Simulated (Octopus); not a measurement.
**P2 (diphosphorus): a chain of runs**

Wanted: energy and forces (PBE), then a calculation of the kind “unoccupied” (PBE), then the vertical excitations (TD-PBE) of P2 (diphosphorus). 

Program for the calculation: Octopus 16.4.

12 further runs of the same task are left out: 12 set aside as unsound or not needed.

**What is known from experiment.**

Diphosphorus, P₂: measured properties of the free molecule

All the values here are for P₂ in the gas and are taken from reference works.

Spectroscopy gives the geometry and the vibration of the molecule in its electronic ground state, X ¹Σg⁺. Ultraviolet spectroscopy puts the equilibrium P–P distance at 1.8931 Å [8]. Other compiled equilibrium distances are 1.8939 Å [5] and 1.89 Å [7], so the two more closely quoted lengths differ by 0.0008 Å. The harmonic vibrational constant ωₑ is given as 780.89 cm⁻¹ [5] and 780.8 cm⁻¹ [7]. Both are harmonic constants, to be compared with a calculated harmonic frequency; the observed fundamental lies a few cm⁻¹ lower because the bond is anharmonic.

Ionisation of the neutral molecule requires 10.53 eV [9] or 10.56 eV [7], a difference of 0.03 eV.

For dissociation into two phosphorus atoms, the energy D₀ of the ground state is 5.031 eV [5]. A second compilation gives a dissociation energy of 5.03 eV [6], and a third gives a P–P bond energy of 117 kcal/mol [4], or about 5.1 eV. D₀ is counted from the lowest vibrational level, so the well depth from a static calculation has to be reduced by the zero-point energy, about 0.05 eV, before the two are compared.

Thermochemical data give the enthalpy of formation of the gas from white phosphorus. The compiled values are 144.0 ± 2 kJ/mol at 298.15 K [3] and 143.65 ± 2.1 kJ/mol [1], which agree well within their uncertainties. An older value, 33.82 kcal/mol at 298.15 K [2], is lower by roughly 2 kJ/mol. White phosphorus is not the most stable form of the element, and a calculation that takes black phosphorus as its reference should give a larger enthalpy of formation.

Sources

[1] a printed reference work, on standard thermodynamic properties of minerals and elements
[2] a printed reference work, on heats and free energies of formation of compounds
[3] a printed reference work, on standard thermochemical values of elements and compounds
[4] a printed reference work, on lone pairs, electronegativity and diatomic bond energies
[5] a printed reference work, on spectroscopic constants of diatomic molecules
[6] a printed reference work, on electron affinities and diatomic molecule dissociation energies
[7] a printed reference work, on atomic polarizabilities and spectroscopic constants of diatomic molecules
[8] a printed reference work, on gas-phase molecular structures of inorganic molecules
[9] a printed reference work, on ionic radii, ionisation potentials and electron affinities

This is context; the session makes no direct comparison.

## Step 1: The system as given

P2: 2 atoms, total charge 0, spin state singlet. SMILES: `P#P`. Geometry: the measured bond length.

Bond lengths: P1–P2 1.893 Å.

## Step 2: Energy and forces at PBE (scalar, in the pseudopotentials, pseudodojo_pbe potentials, box margin 4.5 angstrom, extra states 0, grid spacing 0.21 angstrom, mix field default) (run 1)

Command:

```bash
OMP_NUM_THREADS=1 octopus > gs.log
```

What it wrote:

```text
Version                : 16.4
************************** Calculation Mode **************************
Input: [CalculationMode = gs]
Input: [SpinComponents = unpolarized]
******************************* Space ********************************
Octopus will run in 3 dimension(s).
Octopus will treat the system as periodic in 0 dimension(s).
Input: [AllElectronType = no]
Input: [PseudopotentialSet = pseudodojo_pbe]
Reading Coordinates from Coordinates block
****************************** Species *******************************
  Species 'P'
    type             : pseudopotential
    file format      : UPF2
    valence charge   : 5.0
    atomic number    :  15
    form on file     : kleinman-bylander
    lmax             : 2
    llocal           : -1
    projectors per l : 2
    total projectors : 6
    application form : kleinman-bylander
    orbitals         :  4
    bound orbitals   :  4
***************************** Symmetries *****************************
Symmetry elements : (i) (Cinf) (C2) 2*(sigma)
Symmetry group    : Dinfh
Input: [CurvMethod = curv_affine]
Input: [DerivativesStencil = stencil_star]
Input: [SmearingFunction = semiconducting]
Input: [SymmetrizeDensity = no]
******************************* States *******************************
Total electronic charge  =       10.000
Number of states         =        5
States block-size        =        4
************************** Parallelization ***************************
Info: Octopus will run in *serial*
******************************** Grid ********************************
Simulation Box:
  Type = minimum
  Radius  [A] =   4.500
Main mesh:
  Spacing [A] = ( 0.210, 0.210, 0.210)    volume/point [A^3] =      0.00926
  # inner mesh =      54059
  # total mesh =      81687
  Grid Cutoff [eV] =   852.676023    Grid Cutoff [Ry] =    62.670537
Input: [StatesPack = yes]
Input: [StatesOrthogonalization = cholesky_serial]
**************************** Theory Level ****************************
Input: [TheoryLevel = kohn_sham]
Exchange-correlation:
  Exchange
    Perdew, Burke & Ernzerhof (GGA)
  Correlation
    Perdew, Burke & Ernzerhof (GGA)
****************************** Hartree *******************************
Input: [DressedOrbitals = no]
The chosen Poisson solver is 'interpolating scaling functions'
Input: [FilterPotentials = filter_TS]
Info: Pseudopotential for P
  Radii for localized parts:
    local part     =  1.2 A
    non-local part =  1.3 A
    orbitals       =  5.1 A
Input: [RelativisticCorrection = non_relativistic]
Input: [DFTULevel = dft_u_none]
Input: [MagneticConstrain = 0]
****************** Approximate memory requirements *******************
Mesh
  global  :       0.6 MiB
  local   :       2.5 MiB
  total   :       3.1 MiB
States
  real    :       3.1 MiB (par_kpoints + par_states + par_domains)
  complex :       6.2 MiB (par_kpoints + par_states + par_domains)
Info: Generating external potential
      done.
Input: [InteractionTiming = timing_exact]
Info: Octopus initialization completed.
Info: Starting calculation mode.
Info: Allocating ground state wave-functions
      Block       1 contains       4 states:       1 -       4
      Block       2 contains       1 states:       5 -       5
Info: Ground-state allocation done.
**************************** Eigensolver *****************************
Input: [Eigensolver = cg]
Input: [Preconditioner = pre_filter]
Input: [PreconditionerFilterFactor = 0.5000]
Input: [SubspaceDiagonalization = standard]
Input: [MixField = potential] (what to mix during SCF cycles)
Input: [MixingScheme = broyden]
Info: Mixing uses    4 steps and restarts after   20 steps.
Input: [LCAOStart = lcao_states]
Input: [LCAOScaleFactor = 1.000]
Input: [LCAOMaximumOrbitalRadius = 10.58 A]
Info: Double-precision storage for     3 extra orbitals will be allocated.
Info: Unnormalized total charge =      9.998458
Info: Renormalized total charge =     10.000000
Info: Setting up Hamiltonian.
Info: Performing initial LCAO calculation with      8 orbitals.
Info: Getting Hamiltonian matrix elements.
Eigenvalues [eV]
 #st  Spin   Eigenvalue      Occupation
   1   --   -18.502282       2.000000
   2   --   -12.349902       2.000000
   3   --    -7.863004       2.000000
   4   --    -7.863004       2.000000
   5   --    -7.733676       2.000000
Info: Ground-state restart information will be written to 'restart/gs'.
Info: SCF using real wavefunctions.
Info: Starting SCF iteration.
*********************** SCF CYCLE ITER #    1 ************************
 etot  = -3.95976140E+02 abs_ev   =  4.02E+00 rel_ev   =  3.57E-02
 ediff =        1.46E+01 abs_dens =  1.21E+00 rel_dens =  1.21E-01
Converged eigenvectors: 0
#  State  Eigenvalue [eV]  Occupation    Error
      1      -19.053909    2.000000   ( 5.2E-02)
      2      -12.388161    2.000000   ( 1.7E-02)
      3       -8.296014    2.000000   ( 3.9E-02)
      4       -8.296014    2.000000   ( 3.9E-02)
      5       -8.289112    2.000000   ( 6.6E-02)
                                                                     ^
*********************** SCF CYCLE ITER #    2 ************************
 etot  = -3.88615089E+02 abs_ev   =  6.26E+00 rel_ev   =  5.89E-02
 ediff =        2.71E-01 abs_dens =  1.13E-01 rel_dens =  1.13E-02
Converged eigenvectors: 0
#  State  Eigenvalue [eV]  Occupation    Error
      1      -17.996394    2.000000   ( 8.9E-03)
      2      -12.005881    2.000000   ( 3.8E-03)
      3       -7.805690    2.000000   ( 8.8E-03)
      4       -7.691657    2.000000   ( 5.0E-03)
      5       -7.691657    2.000000   ( 5.0E-03)
                                                                     ^
[eigenvalue tables of the cycles between left out]
*********************** SCF CYCLE ITER #    3 ************************
 etot  = -3.66127319E+02 abs_ev   =  1.18E+01 rel_ev   =  1.25E-01
 ediff =        8.26E-01 abs_dens =  5.11E-01 rel_dens =  5.11E-02
*********************** SCF CYCLE ITER #    4 ************************
 etot  = -3.74696757E+02 abs_ev   =  5.33E+00 rel_ev   =  5.34E-02
 ediff =        3.15E-01 abs_dens =  1.83E-01 rel_dens =  1.83E-02
*********************** SCF CYCLE ITER #    5 ************************
 etot  = -3.75785402E+02 abs_ev   =  2.18E-01 rel_ev   =  2.18E-03
 ediff =        4.00E-02 abs_dens =  6.61E-02 rel_dens =  6.61E-03
*********************** SCF CYCLE ITER #    6 ************************
 etot  = -3.75848493E+02 abs_ev   =  4.43E-02 rel_ev   =  4.42E-04
 ediff =        2.32E-03 abs_dens =  9.29E-03 rel_dens =  9.29E-04
*********************** SCF CYCLE ITER #    7 ************************
 etot  = -3.75254663E+02 abs_ev   =  3.18E-01 rel_ev   =  3.18E-03
 ediff =        2.18E-02 abs_dens =  1.56E-02 rel_dens =  1.56E-03
*********************** SCF CYCLE ITER #    8 ************************
 etot  = -3.75113070E+02 abs_ev   =  4.55E-02 rel_ev   =  4.56E-04
 ediff =        5.20E-03 abs_dens =  6.75E-03 rel_dens =  6.75E-04
*********************** SCF CYCLE ITER #    9 ************************
 etot  = -3.75104156E+02 abs_ev   =  4.85E-03 rel_ev   =  4.87E-05
 ediff =        3.28E-04 abs_dens =  8.26E-04 rel_dens =  8.26E-05
*********************** SCF CYCLE ITER #   10 ************************
 etot  = -3.75081125E+02 abs_ev   =  9.94E-03 rel_ev   =  9.98E-05
 ediff =        8.46E-04 abs_dens =  5.78E-04 rel_dens =  5.78E-05
*********************** SCF CYCLE ITER #   11 ************************
 etot  = -3.75078753E+02 abs_ev   =  4.45E-04 rel_ev   =  4.47E-06
 ediff =        8.72E-05 abs_dens =  1.83E-04 rel_dens =  1.83E-05
*********************** SCF CYCLE ITER #   12 ************************
 etot  = -3.75071227E+02 abs_ev   =  6.15E-04 rel_ev   =  6.17E-06
 ediff =        2.77E-04 abs_dens =  3.85E-04 rel_dens =  3.85E-05
*********************** SCF CYCLE ITER #   13 ************************
 etot  = -3.75050454E+02 abs_ev   =  1.23E-02 rel_ev   =  1.23E-04
 ediff =        7.63E-04 abs_dens =  4.73E-04 rel_dens =  4.73E-05
*********************** SCF CYCLE ITER #   14 ************************
 etot  = -3.75137944E+02 abs_ev   =  4.77E-02 rel_ev   =  4.78E-04
 ediff =        3.22E-03 abs_dens =  2.01E-03 rel_dens =  2.01E-04
*********************** SCF CYCLE ITER #   15 ************************
 etot  = -3.75168788E+02 abs_ev   =  1.27E-02 rel_ev   =  1.28E-04
 ediff =        1.13E-03 abs_dens =  1.26E-03 rel_dens =  1.26E-04
*********************** SCF CYCLE ITER #   16 ************************
 etot  = -3.75153270E+02 abs_ev   =  1.01E-02 rel_ev   =  1.02E-04
 ediff =        5.70E-04 abs_dens =  3.49E-04 rel_dens =  3.49E-05
*********************** SCF CYCLE ITER #   17 ************************
 etot  = -3.75142351E+02 abs_ev   =  5.39E-03 rel_ev   =  5.41E-05
 ediff =        4.01E-04 abs_dens =  3.38E-04 rel_dens =  3.38E-05
*********************** SCF CYCLE ITER #   18 ************************
 etot  = -3.75146076E+02 abs_ev   =  2.54E-03 rel_ev   =  2.54E-05
 ediff =        1.37E-04 abs_dens =  9.81E-05 rel_dens =  9.81E-06
*********************** SCF CYCLE ITER #   19 ************************
 etot  = -3.75146390E+02 abs_ev   =  5.39E-05 rel_ev   =  5.41E-07
 ediff =        1.15E-05 abs_dens =  3.20E-05 rel_dens =  3.20E-06
*********************** SCF CYCLE ITER #   20 ************************
 etot  = -3.75145717E+02 abs_ev   =  3.80E-04 rel_ev   =  3.81E-06
 ediff =        2.47E-05 abs_dens =  1.38E-05 rel_dens =  1.38E-06
*********************** SCF CYCLE ITER #   21 ************************
 etot  = -3.75145691E+02 abs_ev   =  2.39E-05 rel_ev   =  2.40E-07
 ediff =        9.26E-07 abs_dens =  2.59E-06 rel_dens =  2.59E-07
*********************** SCF CYCLE ITER #   22 ************************
 etot  = -3.75145734E+02 abs_ev   =  2.65E-05 rel_ev   =  2.65E-07
 ediff =        1.57E-06 abs_dens =  1.16E-06 rel_dens =  1.16E-07
*********************** SCF CYCLE ITER #   23 ************************
 etot  = -3.75145788E+02 abs_ev   =  3.20E-05 rel_ev   =  3.21E-07
 ediff =        1.98E-06 abs_dens =  1.53E-06 rel_dens =  1.53E-07
*********************** SCF CYCLE ITER #   24 ************************
 etot  = -3.75145781E+02 abs_ev   =  5.97E-06 rel_ev   =  5.99E-08
 ediff =        2.63E-07 abs_dens =  2.89E-07 rel_dens =  2.89E-08
Converged eigenvectors: 0
#  State  Eigenvalue [eV]  Occupation    Error
      1      -16.920455    2.000000   ( 5.2E-08)
      2      -11.593736    2.000000   ( 1.2E-08)
      3       -7.168913    2.000000   ( 8.6E-08)
      4       -7.085384    2.000000   ( 7.9E-09)
      5       -7.085384    2.000000   ( 7.9E-09)
                                                                     ^
*********************** SCF CYCLE ITER #   25 ************************
 etot  = -3.75145779E+02 abs_ev   =  1.24E-06 rel_ev   =  1.25E-08
 ediff =        7.91E-08 abs_dens =  7.94E-08 rel_dens =  7.94E-09
Converged eigenvectors: 0
#  State  Eigenvalue [eV]  Occupation    Error
      1      -16.920455    2.000000   ( 2.8E-08)
      2      -11.593736    2.000000   ( 7.4E-09)
      3       -7.168913    2.000000   ( 4.1E-09)
      4       -7.085384    2.000000   ( 7.8E-09)
      5       -7.085384    2.000000   ( 7.8E-09)
                                                                     ^
Info: SCF converged in   25 iterations
** Warning:
**   Some of the states are not fully converged!
Info: Number of matrix-vector products:        822
Octopus emitted 1 warning.
```

It took 4.5 s on 1 thread of Arm Neoverse V1, shared host; peak memory 0.069 GiB.

[end of part 1 of 2]
